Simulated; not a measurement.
**GaAs (gallium arsenide): relaxing cell and atoms and phonons**

The task, for GaAs (gallium arsenide): 3 runs in a chain (relaxing cell and atoms and phonons).

Program: an electronic-structure code. Level of theory: DFT PBE, scalar-relativistic, plane waves, PAW. These are calculated values, not measurements.

**Experimental background.**

A printed reference work, textbook reports, for a bulk crystal of GaAs at 298 K: lattice constant a 5.65325 ± 0.00002 Å.

The runs below are set against these values where they give the same quantity.

### Step 1. The starting structure

It takes space group F-43m (No. 216, cubic). Conventional cell: a = 5.653 Å, b = 5.653 Å, c = 5.653 Å, α = 90.00°, β = 90.00°, γ = 90.00°. Around Ga (site symmetry -43m) lie 4 As at 2.45 Å. As (site symmetry -43m) has 4 Ga at 2.45 Å as nearest neighbours.

As a file:

```
Ga As
1.0
     0.00000    2.82650    2.82650
     2.82650    0.00000    2.82650
     2.82650    2.82650    0.00000
Ga As
1 1
Direct
  0.00000 0.00000 0.00000
  0.25000 0.25000 0.25000
```

### Step 2. Relaxing cell and atoms: GaAs (gallium arsenide), no spin

input.yaml

```yaml
crystal:
  lattice:
    - [0.0, 2.8265, 2.8265]
    - [2.8265, 0.0, 2.8265]
    - [2.8265, 2.8265, 0.0]
  atoms:
    - { symbol: Ga, position: [0.0, 0.0, 0.0] }
    - { symbol: As, position: [0.25, 0.25, 0.25] }
scf:
  occupations: { method: fixed }
output:
  forces: true
  stress: true
  eigenvalues: true
  write_density: true
  write_potential: true
  elf: true
  volumetric_format: npy
hamiltonian:
  xc: pbe
kpoints:
  mp_grid: { grid: [12, 12, 12] }
basis:
  ecutwfc: 560
relax:
  f_tol: 0.002
  max_steps: 60
  cell: { stress_tol: 0.01 }
```

Command:

```sh
dft run input.yaml --threads 4 --pin off --max-ram 8192MiB --backend cpu --events-out ev --progress --plain --runs-dir out
```

Log, cut to the lines that bear on the results:

```text
Warning: RAYON_NUM_THREADS=4 ignored (pool sized by the plan → 4); use --threads N
[...]
Pseudopotentials: kind: paw
Pseudopotential: Ga, paw, valence charge 13, recommended cutoff 420 eV (normal), Ga.paw
Pseudopotential: As, paw, valence charge 15, recommended cutoff 420 eV (normal), As.paw
Functional definition: PBE
[...]
Crystal: 2 atoms, lattice volume = 45.162 Å³
Basis set: ecut = 560 eV, 1363 PW (Γ), exchange–correlation on 64×64×64 points (8 copies of the dense FFT grid, shifted against one another)
Bands: 18, of which v1, the nominal top of the filled ones, is band 14 counted from 1 (13 counted from 0)
Symmetry: 24 space group operations
Space group: F-43m (ITA 216), of the structure as read, at distance tolerance 3.6e-5 Å
k-points: 72 of 1728 (time reversal used)
[...]
SCF iter   1: F=—  HF=-8639.841806 eV  |F-HF|=—  |Δ(HF+E_count)|=         —  Δρ=1.91e-3  dr2=2.74e-3  ethr=1.77e-3  ⟨swp⟩=4.5  Hψ=5416  notcnv=0  defer=121
[...]
relax step   1: F+E_penalty+E_count = -8639.84060271 eV  Δ(F+E_penalty+E_count) = +0.000e0 eV  max|allowed force component| = 1.018e-16 eV/Å  Δτ_max = 0.0000 Å  P = +3.324 GPa  Ω = 45.162 Å³  (6 SCF iters, dr2 threshold 1.00e-7 eV, accepted)
[...]
relax step   4: F+E_penalty+E_count = -8639.86288128 eV  Δ(F+E_penalty+E_count) = -5.893e-6 eV  max|allowed force component| = 2.327e-17 eV/Å  Δτ_max = 0.0000 Å  P = +0.001 GPa  Ω = 47.414 Å³  energy of the carried Pulay correction = -3.928e-5 eV  (4 SCF iters, dr2 threshold 6.64e-9 eV, accepted)
[...]
relax step   5: F+E_penalty+E_count = -8639.86292936 eV  Δ(F+E_penalty+E_count) = -4.808e-5 eV  max|allowed force component| = 2.718e-17 eV/Å  Δτ_max = 0.0000 Å  P = +0.003 GPa  Ω = 47.414 Å³  stress off target by 2.93e-3 GPa  SCF on the basis re-selected at this cell (its energy is not [...]
SCF converged after 6 iterations
Free energy (F): -8639.862929 eV
[...]
E sigma→0 (E₀):  -8639.862929 eV
Fermi energy:    7.540784 eV
[...]
--- Forces (eV/Å), atoms counted from 1 ---
  atom   1  Ga     0.00000000     0.00000000    -0.00000000
  atom   2  As    -0.00000000    -0.00000000     0.00000000
[...]
--- Stress (GPa, compression-positive) ---
        0.002929      -0.000000      -0.000000
       -0.000000       0.002929       0.000000
       -0.000000       0.000000       0.002929
  P = ⅓ Tr σ = 0.0029 GPa (0.029 kbar)
--- Band table (eV; the first three rows and the last of 72) ---
  k-point 0: bands = ["-27.5497", "-27.5497", "-27.5497", "-27.5416", "-27.5416", "-7.1644", "-7.1644", "-7.1644", "-7.0967", "-7.0967", "-4.8504", "7.5408", "7.5408", "7.5408", "7.7020", "11.2669", "11.2669", "11.2669"]
[...]
--- Relaxed structure (4 steps of the walk, 4 accepted, 1 SCFs on fresh bases) ---
  F+E_penalty+E_count = -8639.86292936 eV   max|allowed force component| = 2.718e-17 eV/Å   (the final SCF, on the basis selected at the relaxed cell)
  cell:  # Å, volume = 47.4140 Å³
    - [-5.095372032895584e-35, 2.8727133025824845, 2.8727133025824845]
    - [2.8727133025824845, 7.439243168027561e-33, 2.8727133025824845]
    - [2.8727133025824845, 2.8727133025824845, 8.407363854277724e-33]
  atoms:
    - { symbol: Ga, position: [-1.1015696951799157e-33, 7.268088710465423e-34, 1.1356388610102222e-33] }
    - { symbol: As, position: [0.25, 0.25, 0.25] }
```

It took 23 s on 4 threads of Intel Xeon Platinum 8259CL at 2.50GHz (Skylake/Cascade Lake), shared host; peak memory 0.54 GiB.

The steps of the relaxation:

```
step  E - E(step 1) (eV/cell)  largest force component (eV/Å)  pressure (GPa)  volume (Å³)
   1                   0.0000                          0.0000            3.32        45.16
   2                  -0.0214                          0.0000            0.62        46.94
   3                  -0.0223                          0.0000            0.05        47.37
   4                  -0.0223                          0.0000            0.00        47.41
   5                  -0.0223                          0.0000            0.00        47.41
```

Step 1 is the start. Step 5 repeats the geometry before it on a plane-wave basis chosen anew for that cell, so its energy need not be comparable with the rows above.

Lengths and angles in the start's conventional setting:

|  | before | after | change |
| --- | --- | --- | --- |
| a (Å) | 5.653 | 5.745 | +1.6 % |
| b (Å) | 5.653 | 5.745 | +1.6 % |
| c (Å) | 5.653 | 5.745 | +1.6 % |
| volume (Å³/atom) | 22.58 | 23.71 | +5.0 % |
| shortest distance (Å) | 2.448 | 2.488 | +1.6 % |
| space group (0.01 Å) | F-43m | F-43m | same |

The run keeps the 24 symmetry operations of the start, so it could not have lowered the symmetry.

The maps below are laid out on this run's own conventional cell (a, b, c = 5.745, 5.745, 5.745 Å).

Density in a lattice plane of the grid's cell (edges 5.75 and 5.75 Å, at 0.000 of the third edge), which holds Ga.

Ten even steps from ' ' (0.02 e/Å³) to '@' (52.41 e/Å³):
```
==::                                          ::
                                                
                                                
                                                
                                                
                                                
                                                
                                                
                      ::==::                    
                    ..++@@++..                  
                      ::==::                    
                                                
                                                
                                                
                                                
                                                
                                                
                                                
==::                                          ::
@@++..                                      ..++
```
Columns run along the first of these edges and rows up along the second, over one cell in 24 and 20 even steps from the bottom left corner. Atoms in the plane (fractional): Ga at (0.00, 0.00), Ga at (0.50, 0.50).

ELF in the same plane.

Values, 12 rows by 12 columns:
```
0.08 0.20 0.30 0.32 0.14 0.04 0.02 0.04 0.14 0.32 0.30 0.20
0.26 0.30 0.49 0.46 0.30 0.14 0.07 0.14 0.30 0.46 0.49 0.30
0.24 0.32 0.46 0.50 0.46 0.32 0.24 0.32 0.46 0.50 0.46 0.32
0.07 0.14 0.30 0.46 0.49 0.30 0.26 0.30 0.49 0.46 0.30 0.14
0.02 0.04 0.14 0.32 0.30 0.20 0.08 0.20 0.30 0.32 0.14 0.04
0.01 0.02 0.07 0.24 0.26 0.08 0.44 0.08 0.26 0.24 0.07 0.02
0.02 0.04 0.14 0.32 0.30 0.20 0.08 0.20 0.30 0.32 0.14 0.04
0.07 0.14 0.30 0.46 0.49 0.30 0.26 0.30 0.49 0.46 0.30 0.14
0.24 0.32 0.46 0.50 0.46 0.32 0.24 0.32 0.46 0.50 0.46 0.32
0.26 0.30 0.49 0.46 0.30 0.14 0.07 0.14 0.30 0.46 0.49 0.30
0.08 0.20 0.30 0.32 0.14 0.04 0.02 0.04 0.14 0.32 0.30 0.20
0.44 0.08 0.26 0.24 0.07 0.02 0.01 0.02 0.07 0.24 0.26 0.08
```
Columns run along the first of these edges and rows up along the second, over one cell in 12 and 12 even steps from the bottom left corner. Atoms in the plane (fractional): Ga at (0.00, 0.00), Ga at (0.50, 0.50).

Both are smooth fields of the valence electrons: close to the nuclei they are not physical.

The highest ELF values outside the cores: 0.78 on the As–Ga line, 1.2 Å from As.

### Step 3. Phonons

It takes the final geometry of step 2.

input.yaml

```yaml
crystal:
  lattice:
    - [0.0, 2.8727133026, 2.8727133026]
    - [2.8727133026, 0.0, 2.8727133026]
    - [2.8727133026, 2.8727133026, 0.0]
  atoms:
    - { symbol: Ga, position: [0.0, 0.0, 0.0] }
    - { symbol: As, position: [0.25, 0.25, 0.25] }
scf:
  occupations: { method: fixed }
output:
  eigenvalues: true
hamiltonian:
  xc: pbe
kpoints:
  mp_grid: { grid: [12, 12, 12] }
basis:
  ecutwfc: 560
phonons:
  method: dfpt
  eigenvectors: true
```

Command:

```sh
dft run input.yaml --threads 4 --pin off --max-ram 8192MiB --backend cpu --events-out ev --progress --plain --runs-dir out
```

Log, cut to the lines that bear on the results:

```text
Warning: RAYON_NUM_THREADS=4 ignored (pool sized by the plan → 4); use --threads N
zone centre: on kpoints.mp_grid the ground state, and the responses unless they are solved on pairs of k-points, stand on 163 of the mesh's 1728 k-points, reduced under 8 symmetry operations, with k and −k counted as one. Each operation leaves every solved displacement unchanged or reverses it
[...]
[... 4 set-up lines as earlier in the session ...]
[...]
Crystal: 2 atoms, lattice volume = 47.414 Å³
Basis set: ecut = 560 eV, 1411 PW (Γ), exchange–correlation on 64×64×64 points (8 copies of the dense FFT grid, shifted against one another)
Bands: 18, of which v1, the nominal top of the filled ones, is band 14 counted from 1 (13 counted from 0)
[...]
SCF converged after 8 iterations
Free energy (F): -8639.862929 eV
[...]
E sigma→0 (E₀):  -8639.862929 eV
Fermi energy:    7.540785 eV
[...]
--- Band table (eV; the first three rows and the last of 163) ---
  k-point 0: bands = ["-27.5496", "-27.5496", "-27.5496", "-27.5416", "-27.5416", "-7.1644", "-7.1644", "-7.1644", "-7.0967", "-7.0967", "-4.8504", "7.5408", "7.5408", "7.5408", "7.7020", "11.2669", "11.2669", "11.2669"]
[...]
--- Phonons (Γ-DFPT): 2 representative perturbations + reference, on 163 of 1728 k-points (Σ response iterations 6) ---
  k mesh reduced under 8 symmetry operations, with k and −k counted as one. Each operation leaves every solved displacement unchanged or reverses it
  ASR residual: 5.119e-5 → 0.000e0 eV/Å²; symmetrization residual: 3.335e-6 eV/Å²
  ASR residual per site (eV/Å²): 5.12e-5 2.61e-5
  Γ frequencies (cm⁻¹): 0.00 0.00 0.00 251.89 251.89 251.89
  non-analytic LO–TO correction: not included (Born effective charges unavailable; polar crystals: no LO–TO splitting at Γ)
```

Wall time 20 s (4 threads of Intel Xeon Platinum 8259CL at 2.50GHz (Skylake/Cascade Lake), shared host); peak memory 0.94 GiB.

The optical modes at Γ, the three translations left out (i: imaginary):

```
cm⁻¹  modes
 252      3
```

Displacements in the lowest optical mode (252 cm⁻¹), eigenvector over the root of the mass, scaled so that the longest move is 1. It is one member of a degenerate level, so its direction within the level is arbitrary.

```
atom     x      y      z
 Ga1  0.00   0.79  -0.61
 As2  0.00  -0.73   0.57
```

### Step 4. Phonons

input.yaml: that of step 3 with these lines changed.

```diff
@@ -2,5 +2,5 @@
   lattice:
-    - [0.0, 2.8727133026, 2.8727133026]
-    - [2.8727133026, 0.0, 2.8727133026]
-    - [2.8727133026, 2.8727133026, 0.0]
+    - [0.0, 2.8265, 2.8265]
+    - [2.8265, 0.0, 2.8265]
+    - [2.8265, 2.8265, 0.0]
   atoms:
```

Command:

```sh
dft run input.yaml --threads 4 --pin off --max-ram 8192MiB --backend cpu --events-out ev --progress --plain --runs-dir out
```

Log:

```text
Warning: RAYON_NUM_THREADS=4 ignored (pool sized by the plan → 4); use --threads N
zone centre: on kpoints.mp_grid the ground state, and the responses unless they are solved on pairs of k-points, stand on 163 of the mesh's 1728 k-points, reduced under 8 symmetry operations, with k and −k counted as one. Each operation leaves every solved displacement unchanged or reverses it
Engine: dft, x86_64-unknown-linux-gnu
[... 4 set-up lines as earlier in the session ...]
  parameter kappa = 0.804
  parameter beta = 0.06672455060314922
  exchange = pbe_x(kappa = kappa, mu = beta*pi^2/3)
  correlation = pbe_c(beta = beta)
Crystal: 2 atoms, lattice volume = 45.162 Å³
Basis set: ecut = 560 eV, 1363 PW (Γ), exchange–correlation on 64×64×64 points (8 copies of the dense FFT grid, shifted against one another)
Bands: 18, of which v1, the nominal top of the filled ones, is band 14 counted from 1 (13 counted from 0)
[... 1 set-up line as earlier in the session ...]
k-points: 163 of 1728 (irreducible under 8 space group operations, time reversal used)
Non-local potential: Ga, projectors of the file, l = 0: 2, l = 1: 2, l = 2: 3, l = 3: 1
Non-local potential: As, projectors of the file, l = 0: 2, l = 1: 2, l = 2: 3, l = 3: 1
PAW form: soft (Blöchl's): semilocal exchange-correlation on the pseudo side does not see the compensation charge
PAW one-centre angular grid: Ga, 590 points (default); XC on 64 Gauss nodes
PAW one-centre angular grid: As, 590 points (default); XC on 64 Gauss nodes
Initial density: superposition of atomic densities (neutral atoms: chi_scale 0, normalization atom), corrected by the library's trained network
Initial wavefunctions: pseudopotential atomic-orbital guess
Functional: x = pbe(κ = 0.804, μ = 0.2195149727645171), c = pbe(β = 0.06672455060314922)
SCF iter   1: F=—  HF=-8639.841811 eV  |F-HF|=—  |Δ(HF+E_count)|=         —  Δρ=1.92e-3  dr2=2.75e-3  ethr=1.77e-3  ⟨swp⟩=4.6  Hψ=12314  notcnv=0  defer=289
preconditioner: auto → none  [insulator: Δε(μ)=0.510 eV  Ē_g=15.490 eV  n_scr=14 (ndim 8)  ℏωp=23.4 eV  f_vac=0.089  ε∞_Penn≈3.3]
SCF iter   2: F=—  HF=-8639.840648 eV  |F-HF|=—  |Δ(HF+E_count)|=   1.16e-3  Δρ=7.33e-4  dr2=2.70e-4  ethr=9.81e-6  ⟨swp⟩=2.0  Hψ=6043  notcnv=0  defer=319
SCF iter   3: F=—  HF=-8639.840586 eV  |F-HF|=—  |Δ(HF+E_count)|=   6.24e-5  Δρ=3.27e-4  dr2=4.85e-5  ethr=9.66e-7  ⟨swp⟩=2.0  Hψ=4734  notcnv=0  defer=319
SCF iter   4: F=—  HF=-8639.840597 eV  |F-HF|=—  |Δ(HF+E_count)|=   1.09e-5  Δρ=1.19e-4  dr2=6.25e-6  ethr=1.73e-7  ⟨swp⟩=2.0  Hψ=4385  notcnv=0  defer=25
SCF iter   5: F=—  HF=-8639.840602 eV  |F-HF|=—  |Δ(HF+E_count)|=   5.61e-6  Δρ=1.90e-5  dr2=1.23e-7  ethr=2.23e-8  ⟨swp⟩=3.0  Hψ=4393  notcnv=0
SCF iter   6: F=—  HF=-8639.840603 eV  |F-HF|=—  |Δ(HF+E_count)|=   4.82e-7  Δρ=2.79e-6  dr2=3.31e-9  ethr=4.38e-10  ⟨swp⟩=2.0  Hψ=5216  notcnv=0
SCF iter   7: F=—  HF=-8639.840603 eV  |F-HF|=—  |Δ(HF+E_count)|=   1.61e-9  Δρ=1.03e-6  dr2=2.78e-10  ethr=1.18e-11  ⟨swp⟩=2.0  Hψ=5216  notcnv=0
SCF iter   8: F=-8639.840603 eV  HF=-8639.840603 eV  |F-HF|=9.09e-12  |Δ(HF+E_count)|=  5.69e-10  Δρ=1.99e-7  dr2=7.96e-12  ethr=1.00e-12  ⟨swp⟩=7.0  Hψ=15889  notcnv=0
SCF 1 converged in 8 iterations: F = -8639.840603 eV  dr2 = 7.96e-12
DFPT response loops at Γ: preconditioner auto → none (the input reference at scf.mixing.eps_inf says where Resta's filter doesn't serve); β = 0.50; Broyden in place of MSR1
SCF converged after 8 iterations
Free energy (F): -8639.840603 eV
Harris-Foulkes:  -8639.840603 eV  (|F-HF|=9.09e-12)
Internal energy: -8639.840603 eV  (E = F + TS)
E sigma→0 (E₀):  -8639.840603 eV
Fermi energy:    8.186266 eV
--- Per-component energies (eV) ---
  E_band       = -311.958587
  E_kinetic    = 219.384666
  E_local      = -3915.163890  (includes V_loc(G=0)·N_el)
  E_nonlocal   = -245.380692
  E_hartree    = 1973.446217
  E_xc         = -148.494771
  E_vxc        = -137.524445  (∫ρ·V_xc dr)
  E_paw        = -3824.570169  (= ΣΔE_a)
  E_vpaw       = -180.166480  (= ΣTr[D̂ρ^β])
  E_aug_tail   = 0.000002  (compensation charges beyond the density's cutoff)
  E_ewald      = -2699.061965
  E_smearing   = -0.000000  (= −TS)
  E_closure    = 0.000000  (closes the sum)
  Σ components = -8639.840603   (vs F -8639.840603, Δ=0.00e0)
--- Band table (eV; the first three rows and the last of 163) ---
  k-point 0: bands = ["-26.9545", "-26.9545", "-26.9545", "-26.9447", "-26.9447", "-6.5970", "-6.5970", "-6.5970", "-6.5180", "-6.5180", "-4.5435", "8.1863", "8.1863", "8.1863", "8.7059", "11.9274", "11.9274", "11.9274"]
  k-point 1: bands = ["-26.9545", "-26.9544", "-26.9544", "-26.9447", "-26.9447", "-6.6035", "-6.5953", "-6.5953", "-6.5181", "-6.5181", "-4.4615", "6.9749", "8.0730", "8.0730", "9.5464", "12.0823", "12.0961", "12.0961"]
  k-point 2: bands = ["-26.9544", "-26.9543", "-26.9543", "-26.9447", "-26.9447", "-6.6201", "-6.5910", "-6.5910", "-6.5182", "-6.5182", "-4.2228", "5.4775", "7.8064", "7.8064", "9.8241", "12.4740", "12.4740", "12.8738"]
  k-point 162: bands = ["-26.9542", "-26.9538", "-26.9527", "-26.9449", "-26.9441", "-6.6976", "-6.5653", "-6.5526", "-6.5286", "-6.5144", "-1.9847", "1.5630", "4.6544", "4.8479", "12.8121", "12.9108", "13.6045", "14.2366"]
--- Phonons (Γ-DFPT): 2 representative perturbations + reference, on 163 of 1728 k-points (Σ response iterations 6) ---
  k mesh reduced under 8 symmetry operations, with k and −k counted as one. Each operation leaves every solved displacement unchanged or reverses it
  ASR residual: 3.498e-5 → 0.000e0 eV/Å²; symmetrization residual: 1.120e-6 eV/Å²
  ASR residual per site (eV/Å²): 3.50e-5 1.48e-5
  Γ frequencies (cm⁻¹): 0.00 0.00 0.00 267.23 267.23 267.23
  non-analytic LO–TO correction: not included (Born effective charges unavailable; polar crystals: no LO–TO splitting at Γ)
```

Wall time 19 s (4 threads of Intel Xeon Platinum 8259CL at 2.50GHz (Skylake/Cascade Lake), shared host); peak memory 0.94 GiB.

The optical modes at Γ, the three translations left out (i: imaginary):

```
cm⁻¹  modes
 267      3
```

Displacements in the lowest optical mode (267 cm⁻¹), eigenvector over the root of the mass, scaled so that the longest move is 1. It is one member of a degenerate level, so its direction within the level is arbitrary.

```
atom     x     y      z
 Ga1  0.00  0.00   1.00
 As2  0.00  0.00  -0.93
```

### Step 5. Summary of results

| step | volume (Å³/atom) | pressure (GPa) | energy (eV) | gap on the mesh (eV) | time |
| --- | --- | --- | --- | --- | --- |
| 2 | 23.71 | 0.0 | -8639.863 | 0.16 | 23 s |

```
                                          quantity                                                                      value
               relaxed cell, step 2 (conventional)  a = 5.745 Å, b = 5.745 Å, c = 5.745 Å, α = 90.00°, β = 90.00°, γ = 90.00°
optical modes at Γ (without the LO field) (step 3)                                                                   252 cm⁻¹
optical modes at Γ (without the LO field) (step 4)                                                                   267 cm⁻¹
```

What this shows: No zone-centre mode (step 3) is imaginary. That tests stability at Γ alone. These are transverse frequencies: in a polar insulator the field of longitudinal modes, left out here, lifts some of them. All optical modes at Γ (step 4) are real. Against the measured lattice constant a of GaAs, 5.65325 Å (298 K; a printed reference work, textbook), the calculated 5.745 Å is off by +1.6 %. That is the cell relaxed with PBE, without thermal expansion or zero-point motion.

The gaps are Kohn-Sham values of a semilocal functional, not quasiparticle or optical gaps. Such gaps usually fall short of the measured ones.
